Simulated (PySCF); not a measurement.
# UCCSDT/SBKJC (core potential) run of SiH3 (SMILES [SiH3])

What is the energy change on altering one bond length of SiH3 at UCCSDT/SBKJC (core potential)? 

The results are computed with PySCF 2.14.0.

11 further runs of the same task are left out: 1 that didn't finish, 10 set aside as unsound or not needed.

**What is known from experiment.**

The silyl radical is a pyramid of $C_{3v}$ symmetry with three Si–H bonds and an unpaired electron in a silicon orbital of mixed 3s and 3p character; the values below are compiled ones from reference works. The 3p part of that orbital appears in ESR of the radical isolated in krypton, where the $^{29}\mathrm{Si}$ anisotropic coupling constant $B$ has a magnitude of $24$ G [5]. The isotropic $^{1}\mathrm{H}$ coupling of the matrix-trapped radical is $8.1$ G [6]. In krypton the radical rotates, and the observed $g_\perp = 2.005$ and $g_\parallel = 2.007$ [5] are motional averages, not the principal values of a fixed molecule.

The pyramid inverts through a planar form, and its umbrella mode $\nu_2$ ($A_1$) lies at $727.9\ \mathrm{cm^{-1}}$ in the gas [4]. This is an anharmonic interval in a double-well potential, so a harmonic frequency computed at the pyramidal minimum should lie above it.

For the energy of the bonds, the enthalpy of formation of the gas at $298$ K is given as $205.4 \pm 13$ kJ/mol [1] and as $200.4 \pm 2.5$ kJ/mol [2], which agree within their uncertainties. The $\mathrm{H_2Si{-}H}$ dissociation energy is listed as $268$ kJ/mol [3], which is low against the usual value of about $290$ kJ/mol and is doubtful as a benchmark. Adding an electron to the half-filled orbital releases $1.406$ eV, the electron affinity [3].

Sources

[1] a printed reference work, on heats of formation of free radicals
[2] a printed reference work, on enthalpies of formation of free radicals
[3] a printed reference work, on structure and properties of AH3 type molecules
[4] a printed reference work, on vibrational frequencies of pyramidal XH3 molecules
[5] a printed reference work, on ESR of matrix-isolated Group IV hydride radicals
[6] a printed reference work, on EPR hyperfine couplings of small inorganic radicals

The runs below aren't set against these values.

### Step 1. The molecule

SiH3 has 4 atoms, charge 0, and is taken as a doublet. As SMILES, `[SiH3]`. The coordinates come from a GFN2-xTB relaxation.

Bond lengths: Si1–H2 1.449 Å, Si1–H3 1.449 Å, Si1–H4 1.448 Å. Angles: H2–Si1–H3 115.4°, H2–Si1–H4 115.4°, H3–Si1–H4 115.3°.

### Step 2. A single-point energy at UCCSDT/SBKJC (core potential)

File input.xyz:

```xyz
4
H3Si
Si     0.206560    -0.018900    -0.115090
H      0.587110     0.661780     1.105640
H     -0.194960    -1.401590     0.043390
H     -0.598710     0.758710    -1.033940
```

File input.py:

```python
from pyscf import gto, cc

mol = gto.M(
    atom='input.xyz',
    verbose=4,
    spin=1,
    max_memory=1860,
    basis='sbkjc',
    ecp={'Si': 'sbkjc'},
    charge=0,
)

mf = mol.UHF()
mf.conv_tol = 1e-10
mf.kernel()
if not mf.converged:
    mf = mf.newton().run(mf.mo_coeff, mf.mo_occ)

mycc = cc.CCSDT(mf)
mycc.kernel()
e_tot = mycc.e_tot
print('E = %.10f Eh' % e_tot)
```

The run is started by

```bash
$ OMP_NUM_THREADS=1 python input.py
```

The log of the run:

```text
PySCF version 2.14.0

[INPUT] num. atoms = 4
[INPUT] num. electrons = 7
[INPUT] charge = 0
[INPUT] spin (= nelec alpha-beta = 2S) = 1
[INPUT] symmetry False subgroup None
[INPUT] Mole.unit = angstrom
[INPUT] Symbol           X                Y                Z      unit          X                Y                Z       unit  Magmom
[INPUT]  1 Si     0.206560000000  -0.018900000000  -0.115090000000 AA    0.390341828290  -0.035715823754  -0.217488579676 Bohr   0.0
[INPUT]  2 H      0.587110000000   0.661780000000   1.105640000000 AA    1.109477104993   1.250582954715   2.089356792364 Bohr   0.0
[INPUT]  3 H     -0.194960000000  -1.401590000000   0.043390000000 AA   -0.368421005245  -2.648621238929   0.081995216545 Bohr   0.0
[INPUT]  4 H     -0.598710000000   0.758710000000  -1.033940000000 AA   -1.131397928038   1.433754107969  -1.953863429233 Bohr   0.0

nuclear repulsion = 5.03256379736092
number of shells = 10
number of NR pGTOs = 25
number of NR cGTOs = 14
basis = sbkjc
ecp = {'Si': 'sbkjc'}

******** <class 'pyscf.scf.uhf.UHF'> ********
method = UHF
initial guess = minao
damping factor = 0
level_shift factor = 0
DIIS = <class 'pyscf.scf.diis.CDIIS'>
diis_start_cycle = 1
diis_space = 8
diis_damp = 0
SCF conv_tol = 1e-10
SCF conv_tol_grad = None
SCF max_cycles = 50
direct_scf = True
direct_scf_tol = 1e-13
number electrons alpha = 4  beta = 3
Set gradient conv threshold to 1e-05
init E= -4.67661750746106
[... the frontier-level lines of each cycle are left out ...]

cycle= 1 E= -5.37081905878622  delta_E= -0.694  |g|= 0.0975  |ddm|= 1.35
cycle= 2 E= -5.38580578546343  delta_E= -0.015  |g|= 0.0282  |ddm|= 0.239
cycle= 3 E= -5.3872732860117  delta_E= -0.00147  |g|= 0.0112  |ddm|= 0.0751
cycle= 4 E= -5.38757055852752  delta_E= -0.000297  |g|= 0.00499  |ddm|= 0.0364
cycle= 5 E= -5.38764051541427  delta_E= -7e-05  |g|= 0.00142  |ddm|= 0.0211
cycle= 6 E= -5.38764651442638  delta_E= -6e-06  |g|= 0.000287  |ddm|= 0.0069
cycle= 7 E= -5.38764675441599  delta_E= -2.4e-07  |g|= 4.02e-05  |ddm|= 0.00186
cycle= 8 E= -5.38764675875997  delta_E= -4.34e-09  |g|= 6.24e-06  |ddm|= 0.000269
cycle= 9 E= -5.38764675886445  delta_E= -1.04e-10  |g|= 1.12e-06  |ddm|= 3.5e-05
cycle= 10 E= -5.38764675886691  delta_E= -2.47e-12  |g|= 2.01e-07  |ddm|= 3.69e-06
Extra cycle  E= -5.38764675886697  delta_E= -5.86e-14  |g|= 8.86e-08  |ddm|= 4.01e-07
converged SCF energy = -5.38764675886697  <S^2> = 0.7577563  2S+1 = 2.0077413

******** <class 'pyscf.cc.uccsdt.UCCSDT'> ********
UCCSDT nocc = (np.int64(4), np.int64(3)), nmo = (14, 14)
Allocating only the i<=j<=k part of the T3 amplitude in memory
max_cycle = 50
conv_tol = 1e-07
conv_tol_normt = 1e-06
diis with the T3 amplitude
diis_space = 6
diis_start_cycle = 0
diis_start_energy_diff = 1e+09
einsum_backend: numpy
_make_eris_incore_UCCSDT
blksize_o_aaa     4    blksize_v_aaa    11
blksize_o_aab     4    blksize_v_aab    11

WARN: A large `blksize_v_aaa` is being used, which may cause large memory consumption
      for storing contraction intermediates. If memory is sufficient, consider using
      `pyscf.cc.uccsdt_highm.UCCSDT` instead.

WARN: A large `blksize_v_aab` is being used, which may cause large memory consumption
      for storing contraction intermediates. If memory is sufficient, consider using
      `pyscf.cc.uccsdt_highm.UCCSDT` instead.

Approximate memory usage estimate
    T3 memory                 126 KB
    R3 memory                 126 KB
    ERIs memory               900 KB
    T1-ERIs memory            900 KB
    Intermediates memory      900 KB
    Block workspace           666 KB
Init t2, MP2 energy = -0.0432657816773703
Init E_corr(UCCSDT) = -0.0432657816773793
cycle =  1  E_corr(UCCSDT) = -0.054880275863  dE = -1.161449418587e-02  norm(d tamps) = 4.92160625e-02
cycle =  2  E_corr(UCCSDT) = -0.058921453702  dE = -4.041177839238e-03  norm(d tamps) = 2.15781581e-02
cycle =  3  E_corr(UCCSDT) = -0.061916511122  dE = -2.995057419629e-03  norm(d tamps) = 1.09916047e-02
cycle =  4  E_corr(UCCSDT) = -0.061901856147  dE =  1.465497502166e-05  norm(d tamps) = 2.83821504e-03
cycle =  5  E_corr(UCCSDT) = -0.061929836882  dE = -2.798073515644e-05  norm(d tamps) = 8.74787506e-04
cycle =  6  E_corr(UCCSDT) = -0.061932109323  dE = -2.272440515920e-06  norm(d tamps) = 2.30935854e-04
cycle =  7  E_corr(UCCSDT) = -0.061932506865  dE = -3.975417550428e-07  norm(d tamps) = 6.98513620e-05
cycle =  8  E_corr(UCCSDT) = -0.061933028172  dE = -5.213074785598e-07  norm(d tamps) = 1.90718357e-05
cycle =  9  E_corr(UCCSDT) = -0.061933136990  dE = -1.088176934116e-07  norm(d tamps) = 7.64543522e-06
cycle = 10  E_corr(UCCSDT) = -0.061932996993  dE =  1.399968999546e-07  norm(d tamps) = 1.68331953e-06
cycle = 11  E_corr(UCCSDT) = -0.061932960412  dE =  3.658042969923e-08  norm(d tamps) = 5.65996778e-07
UCCSDT converged
E(UCCSDT) = -5.449579719279334   E_corr = -0.06193296041236097
E_corr(same-spin) = -0.00329806446722074
E_corr(oppo-spin) = -0.0586348959451402
E = -5.4495797193 Eh
```

It took 1.8 s on 1 thread of Intel Xeon Platinum 8259CL at 2.50GHz (Skylake/Cascade Lake), shared host; peak memory 0.12 GiB.

### Step 3. The distorted shape at the same level

File run.py:

```python
from pyscf import gto, scf, cc

system = gto.M(
    atom='''
Si     1.607685    -1.211245     1.171556
H      2.326820     0.075054     3.478402
H      0.848922    -3.824150     1.471040
H     -1.131398     1.433754    -1.953863
''',
    ecp={'Si': 'sbkjc'},
    verbose=3,
    max_memory=1860,
    unit='bohr',
    basis='sbkjc',
    spin=1,
    charge=0,
)

hf = scf.UHF(system)
hf.conv_tol = 1e-10
hf.kernel()
if not hf.converged:
    hf = hf.newton().run(hf.mo_coeff, hf.mo_occ)

mycc = cc.CCSDT(hf)
mycc.kernel()
e_tot = mycc.e_tot
print('E(%s) = %.9f' % ('CCSDT', e_tot))
```

The run is started by

```bash
$ OMP_NUM_THREADS=1 python run.py
```

The log of the run:

```text
converged SCF energy = -5.26518540944607  <S^2> = 0.75406434  2S+1 = 2.0040602
_make_eris_incore_UCCSDT

WARN: A large `blksize_v_aaa` is being used, which may cause large memory consumption
      for storing contraction intermediates. If memory is sufficient, consider using
      `pyscf.cc.uccsdt_highm.UCCSDT` instead.

WARN: A large `blksize_v_aab` is being used, which may cause large memory consumption
      for storing contraction intermediates. If memory is sufficient, consider using
      `pyscf.cc.uccsdt_highm.UCCSDT` instead.

UCCSDT converged
E(UCCSDT) = -5.365874423239271   E_corr = -0.1006890137931985
E_corr(same-spin) = -0.00327129424590804
E_corr(oppo-spin) = -0.0974177195472904
E(CCSDT) = -5.365874423
```

It took 2.8 s on 1 thread of Intel Xeon Platinum 8259CL at 2.50GHz (Skylake/Cascade Lake), shared host; peak memory 0.12 GiB.

### Step 4. Outcome

At UCCSDT/SBKJC (core potential):

| quantity | value |
| --- | --- |
| first shape: total energy | -5.44958 Eh |
| first shape: dipole moment (Hartree–Fock density) | 0.30 D |
| first shape: HOMO energy (Hartree–Fock orbitals) (highest over α and β) | -8.47 eV |
| first shape: LUMO energy (Hartree–Fock orbitals) (lowest over α and β) | 1.24 eV |
| first shape: correlation energy | -61.9 mEh |
| first shape: ⟨S²⟩ of the reference determinant | 0.758 |
| first shape: T1 diagnostic | 0.008 |
| distorted shape: total energy | -5.36587 Eh |
| distorted shape: dipole moment (Hartree–Fock density) | 1.91 D |
| distorted shape: HOMO energy (Hartree–Fock orbitals) (highest over α and β) | -8.43 eV |
| distorted shape: LUMO energy (Hartree–Fock orbitals) (lowest over α and β) | 0.41 eV |
| distorted shape: correlation energy | -100.7 mEh |
| distorted shape: ⟨S²⟩ of the reference determinant | 0.754 |
| distorted shape: T1 diagnostic | 0.028 |
| energy change with the Si1–H4 bond stretched from 1.448 to 2.607 Å | 2.278 eV |

With the Si1–H4 bond stretched from 1.448 to 2.607 Å the energy rises by 2.28 eV (53 kcal/mol). The first shape isn't relaxed at this level, so the change isn't measured from a minimum. Mulliken charges (first shape) of the mean-field density run from -0.12 on H2 to +0.34 on Si1; they depend strongly on the basis.
